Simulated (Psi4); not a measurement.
# ClF (chlorine monofluoride): B3LYP/6-31+G(d,p) (spherical functions, sweep point 5)

What is the energy change on altering one bond length of ClF (chlorine monofluoride) at B3LYP/6-31+G** (spherical functions, sweep point 5)? The job is set up through a Python script.

The calculation is run with Psi4 1.11.

1 further run of the same task is left out (it didn't finish).

**What is known from experiment.**

These values for the free ClF molecule come from reference works and suit a general check of a calculation better than a fine test.

The equilibrium Cl–F distance is given as $1.63$ Å [4], and a second compilation has $1.6281$ Å [5]. The two agree on rounding, and the equilibrium distance can be set directly beside a computed energy minimum.

For the bond dissociation energy, the compiled values are $61.0$ kcal/mol at 298 K [1], $60.5$ kcal/mol [2] and $60.3$ kcal/mol [3], a span of $0.7$ kcal/mol. A static bond energy computed without spin-orbit coupling lies above the 0 K dissociation energy by roughly 2 kcal/mol, about half of it zero-point energy and half the spin-orbit lowering of the free atoms, while the 298 K enthalpy is itself roughly 1 kcal/mol above the 0 K value.

The formation enthalpies agree less well. At 298 K one compilation gives $-13.5$ kcal/mol [10] and another $-50.3$ kJ/mol [11], or about $-12$ kcal/mol; an old value for 0 K is $-12.12 \pm 0.6$ kcal/mol [9]. The quantity hardly changes between these temperatures, so all three can be compared. Taken with the well-known enthalpies of the free atoms, the 298 K bond energy implies about $-13$ kcal/mol, which favours the more negative figure; the other two are doubtful.

The dipole moment is $0.88$ D [4] or $0.89$ D [6], which tests the magnitude of a computed dipole to about a hundredth of a debye.

The quadrupole coupling constant $eqQ$ of $^{35}$Cl is $-146.0$ MHz [8], and the same magnitude appears unsigned in another compilation [7]. A computed field gradient at chlorine must first be converted with a nuclear quadrupole moment, whose adopted value affects the comparison.

Sources

[1] a printed reference work, on bond dissociation energies of gaseous molecules
[2] a printed reference work, on bond properties of heteronuclear diatomic molecules
[3] a printed reference work, on bond lengths and energies of heteronuclear diatomics
[4] a printed reference work, on bond lengths and dipole moments of small molecules
[5] a printed reference work, on bond force constants and lengths of diatomic molecules
[6] a printed reference work, on preparation and properties of halogen fluorides
[7] a printed reference work, on nuclear quadrupole coupling in diatomic halides
[8] a printed reference work, on nuclear quadrupole coupling constants in molecules
[9] a printed reference work, on enthalpies of formation of small gas molecules
[10] a printed reference work, on thermodynamic properties of gaseous interhalogen compounds
[11] a printed reference work, on standard thermodynamic properties of inorganic substances

This is context; the session makes no direct comparison.

### 1 The structure to begin with

ClF: 2 atoms, total charge 0, spin state singlet. As SMILES, `FCl`. Geometry: relaxed at PBE0-D4/def2-TZVP.

Bond lengths: F1–Cl2 1.620 Å.

### 2 A single-point energy at B3LYP/6-31+G(d,p) (spherical functions, sweep point 5)

The input, job.py:

```python
import psi4

psi4.set_memory('1600 MB')
psi4.set_num_threads(1)
psi4.core.set_output_file('clf.out', False)

mol = psi4.geometry("""
0 1
F      0.000000     0.000000     0.031290
Cl     0.000000     0.000000     1.650960
symmetry c1
""")

psi4.set_options(dict(puream=True, scf_type='pk', dft_radial_points=99, dft_spherical_points=590))

energy_value = psi4.energy("b3lyp/6-31+G**")
print(f'total energy {energy_value:.8f} hartree = {energy_value * 27.211386:.5f} eV')
```

Command:

```console
python job.py
```

clf.out:

```text
[...]
  Running in c1 symmetry.
[...]
  Nuclear repulsion =   49.988030421326577
[...]
  Multiplicity = 1
[...]
  Nalpha       = 13
  Nbeta        = 13
[...]
    Number of basis functions: 40
[...]
   @RKS iter   1:  -559.93036377282510   -9.14072e-02   6.40507e-03 DIIS/ADIIS
[...]
   @RKS iter   7:  -559.95266136433031   -5.17514e-09   8.30700e-07 DIIS
[...]
    Orbital Energies [Eh]
    ---------------------
    Doubly Occupied:
       1A   -101.629435     2A    -24.767174     3A     -9.551759
       4A     -7.321807     5A     -7.302458     6A     -7.302458
       7A     -1.259456     8A     -0.844760     9A     -0.550272
      10A     -0.499228    11A     -0.499228    12A     -0.339217
      13A     -0.339217
[...]
  @RKS Final Energy:  -559.95266136433031
   => Energetics <=
    Nuclear Repulsion Energy =             49.9880304213265774
    One-Electron Energy =                -873.2730523603717074
    Two-Electron Energy =                 294.4913504918166609
    DFT Exchange-Correlation Energy =     -31.1589899171017777
    Empirical Dispersion Energy =           0.0000000000000000
    VV10 Nonlocal Energy =                  0.0000000000000000
    Total Energy =                       -559.9526613643301971
[...]
 Multipole Moments:
 ------------------------------------------------------------------------------------
     Multipole            Electronic (a.u.)      Nuclear  (a.u.)        Total (a.u.)
 ------------------------------------------------------------------------------------
 L = 1.  Multiply by 2.5417464519 to convert [e a0] to [Debye]
 Dipole X            :         -0.0000000            0.0000000           -0.0000000
 Dipole Y            :         -0.0000000            0.0000000           -0.0000000
 Dipole Z            :         -0.0539823            0.4680760            0.4140937
 Magnitude           :                                                    0.4140937
[...]
```

Standard output:

```text
total energy -559.95266136 hartree = -15237.08801 eV
```

It took 3.6 s on 1 thread of Intel Xeon Platinum 8488C (Sapphire Rapids), shared host; peak memory 0.33 GiB.

### 3 The distorted shape at the same level

The input, clf.py:

```python
import psi4

psi4.set_memory('1600 MB')
psi4.set_num_threads(1)
psi4.core.set_output_file('psi4.out', False)

mol = psi4.geometry("""
0 1
F      0.000000     0.000000    -1.264440
Cl     0.000000     0.000000     1.650960
units angstrom
symmetry c1
""")

psi4.set_options({
    'basis': '6-31+G**',
    'puream': True,
    'scf_type': 'pk',
    'dft_radial_points': 99,
    'dft_spherical_points': 590,
})

result, w = psi4.energy("b3lyp", return_wfn=True)
print(f'b3lyp energy: {result:.10f} Eh')
for k, v in sorted(psi4.core.scalar_variables().items()):
    print(f'{k:45s} {v:18.10f}')
```

Command:

```console
python clf.py
```

psi4.out:

```text
[...]
  Running in c1 symmetry.
[...]
  Nuclear repulsion =   27.771185165846884
[...]
  Multiplicity = 1
[...]
  Nalpha       = 13
  Nbeta        = 13
[...]
    Number of basis functions: 40
[...]
   @RKS iter   1:  -559.51748479196760   -9.24224e-02   1.63252e-02 DIIS/ADIIS
[...]
   @RKS iter  15:  -559.81772048745665   -8.43579e-09   7.75979e-08 DIIS
[...]
    Orbital Energies [Eh]
    ---------------------
    Doubly Occupied:
       1A   -101.658721     2A    -24.751938     3A     -9.580204
       4A     -7.350453     5A     -7.331150     6A     -7.331150
       7A     -1.146764     8A     -0.876144     9A     -0.421093
      10A     -0.418457    11A     -0.418457    12A     -0.395181
      13A     -0.395181
[...]
  @RKS Final Energy:  -559.81772048745665
   => Energetics <=
    Nuclear Repulsion Energy =             27.7711851658468838
    One-Electron Energy =                -828.9295313656732560
    Two-Electron Energy =                 272.3496111119646912
    DFT Exchange-Correlation Energy =     -31.0089853995949269
    Empirical Dispersion Energy =           0.0000000000000000
    VV10 Nonlocal Energy =                  0.0000000000000000
    Total Energy =                       -559.8177204874566542
[...]
 Multipole Moments:
 ------------------------------------------------------------------------------------
     Multipole            Electronic (a.u.)      Nuclear  (a.u.)        Total (a.u.)
 ------------------------------------------------------------------------------------
 L = 1.  Multiply by 2.5417464519 to convert [e a0] to [Debye]
 Dipole X            :          0.0000000            0.0000000            0.0000000
 Dipole Y            :         -0.0000000            0.0000000           -0.0000000
 Dipole Z            :          0.2089898            0.8425351            1.0515249
 Magnitude           :                                                    1.0515249
[...]
```

The script printed:

```text
b3lyp energy: -559.8177204875 Eh
CURRENT ENERGY                                   -559.8177204875
CURRENT REFERENCE ENERGY                         -559.8177204875
DD SOLVATION ENERGY                                 0.0000000000
DFT FUNCTIONAL TOTAL ENERGY                      -559.8177204875
DFT TOTAL ENERGY                                 -559.8177204875
DFT VV10 ENERGY                                     0.0000000000
DFT XC ENERGY                                     -31.0089853996
GRID ELECTRONS ALPHA                               12.9999994589
GRID ELECTRONS BETA                                12.9999994589
GRID ELECTRONS TOTAL                               25.9999989177
NUCLEAR REPULSION ENERGY                           27.7711851658
ONE-ELECTRON ENERGY                              -828.9295313657
PCM POLARIZATION ENERGY                             0.0000000000
PE ENERGY                                           0.0000000000
SCF ITERATION ENERGY                             -559.8177204875
SCF ITERATIONS                                     15.0000000000
SCF TOTAL ENERGY                                 -559.8177204875
TWO-ELECTRON ENERGY                               272.3496111120
XC GRID RADIAL POINTS                              99.0000000000
XC GRID SPHERICAL POINTS                          590.0000000000
XC GRID TOTAL POINTS                           113853.0000000000
```

It took 6.3 s on 1 thread of Intel Xeon Platinum 8488C (Sapphire Rapids), shared host; peak memory 0.31 GiB.

### 4 Outcome

At B3LYP/6-31+G** (spherical functions, sweep point 5):

| quantity | value |
| --- | --- |
| first shape: total energy | -559.95266 Eh |
| first shape: dipole moment | 1.05 D |
| first shape: HOMO energy | -9.23 eV |
| first shape: LUMO energy | -3.44 eV |
| first shape: HOMO–LUMO gap | 5.79 eV |
| distorted shape: total energy | -559.81772 Eh |
| distorted shape: dipole moment | 2.67 D |
| distorted shape: HOMO energy | -10.75 eV |
| distorted shape: LUMO energy | -9.29 eV |
| distorted shape: HOMO–LUMO gap | 1.46 eV |
| energy change with the F1–Cl2 bond stretched from 1.620 to 2.915 Å | 3.672 eV |

**Reading.** One bond (distorted shape) is far stretched, which a spin-restricted single reference describes badly; a broken-symmetry solution may lie lower. With the F1–Cl2 bond stretched from 1.620 to 2.915 Å the energy rises by 3.67 eV (85 kcal/mol). The first shape isn't relaxed at this level, so the change isn't measured from a minimum. A restricted reference can't describe the breaking bond well at this length.
